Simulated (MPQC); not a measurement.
# A workflow on doublet PH−

Aim: a single-point energy (doublet PH−, ZAPT2/6-31++G**), then a single-point energy (triplet PH, ZAPT2/6-31++G**), then the energy (doublet PH−, ZAPT2/6-31++G**), then a single-point energy (triplet PH, ZAPT2/6-31++G**), then the energy (doublet PH−, ZAPT2/6-31++G**) of HP. The setting varied is the frozen core orbitals. 

The calculation is run with MPQC 2.3.1.

8 further runs of the same task are left out: 2 that didn't finish, 6 set aside as unsound or not needed. Runs told in other sessions of the task aren't counted.

**Experimental background.**

The values here are for the free PH radical in the gas phase and its deuterated form PD, all taken from reference works. For the X ³Σ⁻ ground state, an equilibrium P–H bond length of 1.422 Å is tabulated [2]. Rotational analysis of the emission bands of ³¹P²H gives r₀ = 1.429 Å in the same state and 1.461 Å in the excited A ³Π state [3], so the bond lengthens by 0.032 Å on excitation. The r₀ values are effective lengths for the lowest vibrational level and include zero-point motion, which makes them longer than the equilibrium length by roughly 0.01 Å.

The rotational constants B₀, from the electronic emission spectrum, are 8.412 cm⁻¹ (X ³Σ⁻) and 8.025 cm⁻¹ (A ³Π) for ³¹P¹H, and 4.363 and 4.175 cm⁻¹ for the same two states of ³¹P²H [3]. Deuteration nearly halves B₀ because it almost doubles the reduced mass, while the drop from X to A in both isotopologues reflects the longer bond of the excited state. These constants also refer to the lowest vibrational level, and so lie slightly below the equilibrium constants.

The harmonic frequency ωₑ of the ground state is tabulated as 2380 cm⁻¹ [2], but this is an old value, and later measurements give about 2365 cm⁻¹. The electron affinity of the neutral radical is 1.03 eV [1].

Sources

[1] a printed reference work, on molecular dipole moments, polarizabilities and electron affinities
[2] a printed reference work, on ab initio calculations of small molecule properties
[3] a printed reference work, on spectroscopic constants of diatomic molecules

This is context; the session makes no direct comparison.

**1. The molecule**

PH−: 2 atoms, total charge -1, spin state doublet. As SMILES of the parent species, `[PH]`. The coordinates come from a GFN2-xTB relaxation. That shape belongs to the parent species and isn't relaxed for this state.

Bond lengths: P1–H2 1.399 Å.

**2. The energy at ZAPT2/6-31++G(d,p) (spherical functions) (run 1)**

File job.in:

```
molecule<Molecule>: (
    symmetry = c1
    unit = bohr
    { atoms geometry } = {
        P  [ 0.00000000 0.00000000 0.00000000 ]
        H  [ 0.00000000 0.00000000 2.64385913 ]
    }
)
basis<GaussianBasisSet>: (
    name = "6-31++G**"
    molecule = $:molecule
    basisdir = "."
    puream = yes
)
mpqc: (
    checkpoint = no
    savestate = no
    restart = no
    do_energy = yes
    do_gradient = no
    optimize = no
    mole<MBPT2>: (
        molecule = $:molecule
        basis = $:basis
        memory = 1000000000
        method = zapt
        nfzc = 5
        reference<HSOSHF>: (
            molecule = $:molecule
            basis = $:basis
            total_charge = -1
            multiplicity = 2
            memory = 1000000000
            print_evals = yes
            maxiter = 70
            value_accuracy = 1e-08
            guess_wavefunction<HSOSHF>: (
                molecule = $:molecule
                total_charge = -1
                multiplicity = 2
                memory = 1000000000
                value_accuracy = 1e-3
                basis<GaussianBasisSet>: (
                    name = "STO-3G"
                    molecule = $:molecule
                )
                guess_wavefunction<ExtendedHuckelWfn>: (
                    molecule = $:molecule
                    total_charge = -1
                    multiplicity = 2
                    basis<GaussianBasisSet>: (
                        name = "STO-3G"
                        molecule = $:molecule
                    )
                )
            )
        )
    )
)
```

The basis set 6-31++G** is read from a file made from the Basis Set Exchange's data (not shown).

The run is started by

```sh
$ mpqc -o job.out job.in
```

The log of the run:

```text
MPQC: Massively Parallel Quantum Chemistry
[...]
   npass  rest  nbasis  nshell  nfuncmax  ndocc  nsocc  nvir  nfzc  nfzv
[...]
  LUMO is    10   A =   0.213515
  total scf energy = -341.2561028039
[...]
Value of the MolecularEnergy: -341.3537001810
[...]
        symmetry = c1
[...]
```

Wall time 0.24 s (1 thread of Arm Neoverse V2, shared host).

**3. Triplet neutral PH: a single-point energy at ZAPT2/6-31++G(d,p) (spherical functions) (run 2)**

Edit job.in of step 2 so:

```diff
@@ -26,3 +26,3 @@
         method = zapt
-        nfzc = 5
+        nfzc = 1
         reference<HSOSHF>: (
@@ -30,4 +30,4 @@
             basis = $:basis
-            total_charge = -1
-            multiplicity = 2
+            total_charge = 0
+            multiplicity = 3
             memory = 1000000000
@@ -38,4 +38,4 @@
                 molecule = $:molecule
-                total_charge = -1
-                multiplicity = 2
+                total_charge = 0
+                multiplicity = 3
                 memory = 1000000000
@@ -48,4 +48,4 @@
                     molecule = $:molecule
-                    total_charge = -1
-                    multiplicity = 2
+                    total_charge = 0
+                    multiplicity = 3
                     basis<GaussianBasisSet>: (
```

The basis set 6-31++G** is read from a file made from the Basis Set Exchange's data (not shown).

The run is started by

```sh
$ mpqc -o job.out job.in
```

The log of the run:

```text
MPQC: Massively Parallel Quantum Chemistry
[...]
   npass  rest  nbasis  nshell  nfuncmax  ndocc  nsocc  nvir  nfzc  nfzv
[...]
  LUMO is    10   A =   0.063236
  total scf energy = -341.2609550489
[...]
Value of the MolecularEnergy: -341.3482233150
[...]
        symmetry = c1
[...]
```

Wall time 0.22 s (1 thread of Arm Neoverse V2, shared host).

Run 3 isn't shown in full; the table further down has it.

**4. Triplet neutral PH: the energy at ZAPT2/6-31++G(d,p) (spherical functions) (run 4)**

Edit job.in of step 3 so:

```diff
@@ -26,3 +26,3 @@
         method = zapt
-        nfzc = 1
+        nfzc = 0
         reference<HSOSHF>: (
```

The basis set 6-31++G** is read from a file made from the Basis Set Exchange's data (not shown).

The run is started by

```sh
$ mpqc -o job.out job.in
```

The log of the run:

```text
MPQC: Massively Parallel Quantum Chemistry
[...]
   npass  rest  nbasis  nshell  nfuncmax  ndocc  nsocc  nvir  nfzc  nfzv
[...]
  LUMO is    10   A =   0.063236
  total scf energy = -341.2609550489
[...]
Value of the MolecularEnergy: -341.3482424414
[...]
        symmetry = c1
[...]
```

It took 0.22 s on 1 thread of Arm Neoverse V2, shared host.

**5. A single-point energy at ZAPT2/6-31++G(d,p) (spherical functions) (run 5)**

Edit job.in of step 4 so:

```diff
@@ -30,4 +30,4 @@
             basis = $:basis
-            total_charge = 0
-            multiplicity = 3
+            total_charge = -1
+            multiplicity = 2
             memory = 1000000000
@@ -38,4 +38,4 @@
                 molecule = $:molecule
-                total_charge = 0
-                multiplicity = 3
+                total_charge = -1
+                multiplicity = 2
                 memory = 1000000000
@@ -48,4 +48,4 @@
                     molecule = $:molecule
-                    total_charge = 0
-                    multiplicity = 3
+                    total_charge = -1
+                    multiplicity = 2
                     basis<GaussianBasisSet>: (
```

The basis set 6-31++G** is read from a file made from the Basis Set Exchange's data (not shown).

The run is started by

```sh
$ mpqc -o job.out job.in
```

The log of the run:

```text
MPQC: Massively Parallel Quantum Chemistry
[...]
   npass  rest  nbasis  nshell  nfuncmax  ndocc  nsocc  nvir  nfzc  nfzv
[...]
  LUMO is    10   A =   0.213515
  total scf energy = -341.2561028039
[...]
Value of the MolecularEnergy: -341.3610528356
[...]
        symmetry = c1
[...]
```

Wall time 0.24 s (1 thread of Arm Neoverse V2, shared host).

**6. The series**

```tsv
run	frozen core orbitals	partner	energy (Eh)	correlation energy (mEh)	wall time
1	5	anion	-341.353700	-97.6	0.24 s
2	1	base	-341.348223	-87.3	0.22 s
3	1	anion	-341.361033	-104.9	0.24 s
4	0	base	-341.348242	-87.3	0.22 s
5	0	anion	-341.361053	-105.0	0.24 s
```

**7. Summary of results**

```
                                  quantity          value
      run 5, ZAPT2/6-31++G**: total energy  -341.36105 Eh
run 5, ZAPT2/6-31++G**: correlation energy     -105.0 mEh
```

All runs together took 1.2 s, the longest 0.24 s.
